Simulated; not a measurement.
# Pb: relaxing cell and atoms

Method: DFT LDA, scalar-relativistic, plane waves, PAW.

**1. The starting structure**

It takes space group Fm-3m (No. 225, cubic). Conventional cell: a = 4.950 Å, b = 4.950 Å, c = 4.950 Å, α = 90.00°, β = 90.00°, γ = 90.00°. Pb (site symmetry m-3m) has 12 Pb at 3.50 Å as nearest neighbours.

As a file:

```
Pb
1.0
     0.00000    2.47502    2.47502
     2.47502    0.00000    2.47502
     2.47502    2.47502    0.00000
Pb
1
Direct
  0.00000 0.00000 0.00000
```

The structure comes from the Crystallography Open Database.

**2. Relaxing cell and atoms: Pb, no spin**

The input, input.yaml:

```yaml
crystal:
  lattice:
    - [0.0, 2.47502, 2.47502]
    - [2.47502, 0.0, 2.47502]
    - [2.47502, 2.47502, 0.0]
  atoms:
    - { symbol: Pb, position: [0.0, 0.0, 0.0] }
scf:
  occupations: { method: methfessel_paxton, width: 0.1 }
output:
  forces: true
  stress: true
  eigenvalues: true
  write_density: true
  write_potential: true
  elf: true
  volumetric_format: npy
kpoints:
  mp_grid: { grid: [18, 18, 18] }
hamiltonian:
  xc: lda
relax:
  f_tol: 0.01
  adjacent_minimum: "off"
  cell: { stress_tol: 0.05 }
```

The run is started by

```bash
$ dft run input.yaml --threads 1 --pin off --max-ram 3072MiB --backend cpu --events-out ev --progress --plain --runs-dir out
```

What time and memory should one allow on 1 thread of Intel Xeon Platinum 8488C (Sapphire Rapids), shared host?

About 11 s, with a peak of 0.39 GiB.
